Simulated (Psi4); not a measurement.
# AlCl3 (SMILES Cl[Al](Cl)Cl): HF/3-21G

Aim: the energy change on altering one bond length of AlCl3 at HF/3-21G, from 2 runs. 

The calculation is run with Psi4 1.11.

**Experimental background.**

The AlCl₃ monomer is a planar molecule of D₃h symmetry, in which three equivalent polar Al–Cl bonds surround an aluminium atom that is short of an electron pair and therefore readily forms the chlorine-bridged dimer Al₂Cl₆.

For the length of these bonds, one reference work gives 2.063 Å from gas electron diffraction [5] and another gives 206.8 pm (2.068 Å) [4], a difference of 0.005 Å. The electron-diffraction distance is averaged over thermal vibration and so exceeds the equilibrium distance of a static calculation, by roughly 0.01 Å.

The valence orbitals appear in the gas-phase photoelectron spectrum, for which a reference work lists six bands. The first four, at 12.01, 12.47, 12.73 and 13.33 eV, are assigned to chlorine π orbitals, and the last two, at 14.04 and 15.97 eV, to σ-bonding orbitals [3]. This count matches the symmetry: in D₃h the six chlorine π orbitals form four levels, two of them doubly degenerate, and the three σ-bonding orbitals form two levels, one of them doubly degenerate. The π bands span 1.32 eV, and the two σ bands lie 1.93 eV apart.

The enthalpy of formation of the gaseous monomer from the elements is given in compilations as −584.50 kJ/mol [1] and −583.2 kJ/mol [2], which differ by 1.3 kJ/mol. Both refer to one mole of AlCl₃ units as separate molecules, so the energy released on dimerisation is not included.

Sources

[1] a printed reference work, on thermochemical data of aluminium and boron compounds
[2] a printed reference work, on standard thermodynamic data of inorganic compounds
[3] a printed reference work, on photoelectron spectra of gaseous metal halides and oxides
[4] a printed reference work, on bond lengths and angles of period 3 molecules
[5] a printed reference work, on gas-phase structures of small inorganic molecules

The runs below aren't set against these values.

### Step 1. Starting point

AlCl3: 4 atoms, total charge 0, spin state singlet. SMILES: `Cl[Al](Cl)Cl`. The coordinates come from a PBE0-D4/def2-TZVP relaxation.

Bond lengths: Cl1–Al2 2.069 Å, Al2–Cl3 2.069 Å, Al2–Cl4 2.069 Å. Angles: Cl1–Al2–Cl3 120.0°, Cl1–Al2–Cl4 120.0°, Cl3–Al2–Cl4 120.0°.

### Step 2. Energy and gradient at HF/3-21G

Contents of alcl3.py:

```python
import psi4

psi4.set_memory(2200000000)
psi4.set_num_threads(1)
psi4.set_output_file('output.dat', False)

geom = psi4.geometry("""
0 1
Cl    -1.135050    -0.108440     1.726210
Al     0.000010     0.000000    -0.000020
Cl     1.741960    -1.104030    -0.163630
Cl    -0.606920     1.212480    -1.562570
units angstrom
symmetry c1
no_reorient
no_com
""")

psi4.set_options({
    'basis': '3-21G',
    'puream': True,
    'e_convergence': 1e-09,
    'd_convergence': 1e-08,
    'scf_type': 'pk',
})

e, wfn = psi4.gradient("scf", molecule=geom, return_wfn=True)
psi4.oeprop(wfn, "LOWDIN_CHARGES", "MULLIKEN_CHARGES", "QUADRUPOLE")
print('gradient / Eh bohr^-1')
print(e.np.round(6))
print(f'energy = {wfn.energy():.10f} Eh')
```

On the command line:

```sh
$ python alcl3.py
```

output.dat:

```text
[...]
  Running in c1 symmetry.
[...]
  Nuclear repulsion =  297.623989262121370
[...]
  Multiplicity = 1
[...]
  Nalpha       = 32
  Nbeta        = 32
[...]
    Number of basis functions: 52
[...]
   @RHF iter   1: -1612.63663735722821   -2.58290e-01   4.90428e-03 DIIS/ADIIS
[...]
   @RHF iter   9: -1612.68714974214618   -2.72848e-12   2.80800e-09 DIIS
[...]
    Orbital Energies [Eh]
    ---------------------
    Doubly Occupied:
       1A   -104.133630     2A   -104.133628     3A   -104.133567
       4A    -58.225075     5A    -10.528578     6A    -10.528576
       7A    -10.528374     8A     -7.991542     9A     -7.991540
      10A     -7.991369    11A     -7.988087    12A     -7.987820
      13A     -7.987818    14A     -7.987693    15A     -7.987691
      16A     -7.987663    17A     -5.031725    18A     -3.336451
      19A     -3.336451    20A     -3.334035    21A     -1.148638
      22A     -1.123225    23A     -1.123223    24A     -0.636535
      25A     -0.561486    26A     -0.561484    27A     -0.532284
      28A     -0.500278    29A     -0.500276    30A     -0.498761
      31A     -0.498759    32A     -0.484513
[...]
  @RHF Final Energy: -1612.68714974214618
   => Energetics <=
    Nuclear Repulsion Energy =            297.6239892621213698
    One-Electron Energy =               -2825.9807276303258732
    Two-Electron Energy =                 915.6695886260580437
    Total Energy =                      -1612.6871497421461754
[...]
  -Total Gradient:
     Atom            X                  Y                   Z
    ------   -----------------  -----------------  -----------------
       1        0.020167750888     0.001926970409    -0.030671780353
       2       -0.000002916933     0.000000031040     0.000003607718
       3       -0.030945215723     0.019611953323     0.002908348167
       4        0.010780381759    -0.021538954772     0.027759824476
[...]
 Multipole Moments:
 ------------------------------------------------------------------------------------
     Multipole            Electronic (a.u.)      Nuclear  (a.u.)        Total (a.u.)
 ------------------------------------------------------------------------------------
 L = 1.  Multiply by 2.5417464519 to convert [e a0] to [Debye]
 Dipole X            :          0.0001148           -0.0000756            0.0000392
 Dipole Y            :         -0.0003297            0.0003213           -0.0000084
 Dipole Z            :          0.0001028           -0.0001701           -0.0000673
 Magnitude           :                                                    0.0000783
 L = 2.  Multiply by 1.3450342976 to convert [e a0^2] to [Debye ang]
 Quadrupole XX       :       -327.4275434          284.7886902          -42.6388531
 Quadrupole XY       :        157.9174443         -153.9539037            3.9635406
[...]
  Mulliken Charges: (a.u.)
   Center  Symbol    Alpha    Beta     Spin     Total
       1    CL     8.71783  8.71783  0.00000 -0.43566
       2    AL     5.84651  5.84651  0.00000  1.30698
       3    CL     8.71783  8.71783  0.00000 -0.43566
       4    CL     8.71783  8.71783  0.00000 -0.43566
   Total alpha = 32.00000, Total beta = 32.00000, Total charge = -0.00000
  Lowdin Charges: (a.u.)
   Center  Symbol    Alpha    Beta     Spin     Total
       1    CL     8.61467  8.61467  0.00000 -0.22934
       2    AL     6.15599  6.15599  0.00000  0.68802
[...]
```

On the terminal:

```text
gradient / Eh bohr^-1
[[ 2.0168e-02  1.9270e-03 -3.0672e-02]
 [-3.0000e-06  0.0000e+00  4.0000e-06]
 [-3.0945e-02  1.9612e-02  2.9080e-03]
 [ 1.0780e-02 -2.1539e-02  2.7760e-02]]
energy = -1612.6871497421 Eh
```

Wall time 3 s (1 thread of Intel Xeon Platinum 8259CL at 2.50GHz (Skylake/Cascade Lake), shared host); peak memory 0.19 GiB.

### Step 3. The distorted shape

Contents of input.inp:

```
memory 2.2 GB

molecule molecule1 {
  0 1
  Cl    -1.305289    -0.124704     1.985115
  Al     0.000010     0.000000    -0.000020
  Cl     1.741960    -1.104030    -0.163630
  Cl    -0.606920     1.212480    -1.562570
  symmetry c1
}

set reference rhf
set puream true
set e_convergence 1e-09
set d_convergence 1e-08
set scf_type pk

energy_value = gradient('scf/3-21G')
print_variables()
```

On the command line:

```sh
$ psi4 -i input.inp -o input.out -n 1
```

input.out:

```text
[...]
  Running in c1 symmetry.
[...]
  Nuclear repulsion =  284.232421928588565
[...]
  Multiplicity = 1
[...]
  Nalpha       = 32
  Nbeta        = 32
[...]
    Number of basis functions: 52
[...]
   @RHF iter   1: -1612.61681870262396   -4.45057e-01   5.25738e-03 DIIS/ADIIS
[...]
   @RHF iter  10: -1612.67948804780167   -4.09273e-12   5.36678e-09 DIIS
[...]
    Orbital Energies [Eh]
    ---------------------
    Doubly Occupied:
       1A   -104.145004     2A   -104.144991     3A   -104.117131
       4A    -58.243797     5A    -10.539797     6A    -10.539755
       7A    -10.505678     8A     -8.002796     9A     -8.002683
      10A     -7.999191    11A     -7.999022    12A     -7.998884
      13A     -7.998866    14A     -7.968480    15A     -7.965877
      16A     -7.965750    17A     -5.045010    18A     -3.350801
      19A     -3.348326    20A     -3.348133    21A     -1.151186
      22A     -1.133282    23A     -1.077838    24A     -0.633543
      25A     -0.559443    26A     -0.546857    27A     -0.532669
      28A     -0.508088    29A     -0.501849    30A     -0.488640
      31A     -0.472241    32A     -0.468429
[...]
  @RHF Final Energy: -1612.67948804780167
   => Energetics <=
    Nuclear Repulsion Energy =            284.2324219285885647
    One-Electron Energy =               -2799.2157440977284750
    Two-Electron Energy =                 902.3038341213378999
    Total Energy =                      -1612.6794880478018968
[...]
 Multipole Moments:
 ------------------------------------------------------------------------------------
     Multipole            Electronic (a.u.)      Nuclear  (a.u.)        Total (a.u.)
 ------------------------------------------------------------------------------------
 L = 1.  Multiply by 2.5417464519 to convert [e a0] to [Debye]
 Dipole X            :          0.2852739           -0.0099814            0.2752925
 Dipole Y            :          0.0272417           -0.0009528            0.0262889
 Dipole Z            :         -0.4338616            0.0151806           -0.4186811
 Magnitude           :                                                    0.5017678
[...]
  -Total Gradient:
     Atom            X                  Y                   Z
    ------   -----------------  -----------------  -----------------
       1       -0.025274806964    -0.002414530023     0.038438566150
       2        0.041842707499     0.003997849274    -0.063636375547
       3       -0.028773332473     0.019415502833     0.000395606319
       4        0.012205431923    -0.020998822088     0.024802203065
[...]
```

Wall time 3.3 s (1 thread of Intel Xeon Platinum 8259CL at 2.50GHz (Skylake/Cascade Lake), shared host); peak memory 0.19 GiB.

### Step 4. Summary of results

Level: HF/3-21G.

```
                                                           quantity           value
                                          first shape: total energy  -1612.68715 Eh
                                         first shape: dipole moment          0.00 D
                                           first shape: HOMO energy       -13.18 eV
                                           first shape: LUMO energy         0.97 eV
                                         first shape: HOMO–LUMO gap        14.15 eV
                              first shape: largest force on an atom      1.890 eV/Å
                                      distorted shape: total energy  -1612.67949 Eh
                                     distorted shape: dipole moment          1.28 D
                                       distorted shape: HOMO energy       -12.75 eV
                                       distorted shape: LUMO energy         0.26 eV
                                     distorted shape: HOMO–LUMO gap        13.00 eV
                          distorted shape: largest force on an atom      3.922 eV/Å
energy change with the Cl1–Al2 bond stretched from 2.069 to 2.379 Å        0.208 eV
```

What this shows: With the Cl1–Al2 bond stretched from 2.069 to 2.379 Å the energy rises by 0.21 eV (20.1 kJ/mol). The first shape isn't relaxed at this level, so the change isn't measured from a minimum. The largest force (first shape) is 1.89 eV/Å: the shape isn't a stationary point for this species at this level. Mulliken charges (first shape) run from -0.44 on Cl1 to +1.31 on Al2; they depend strongly on the basis.
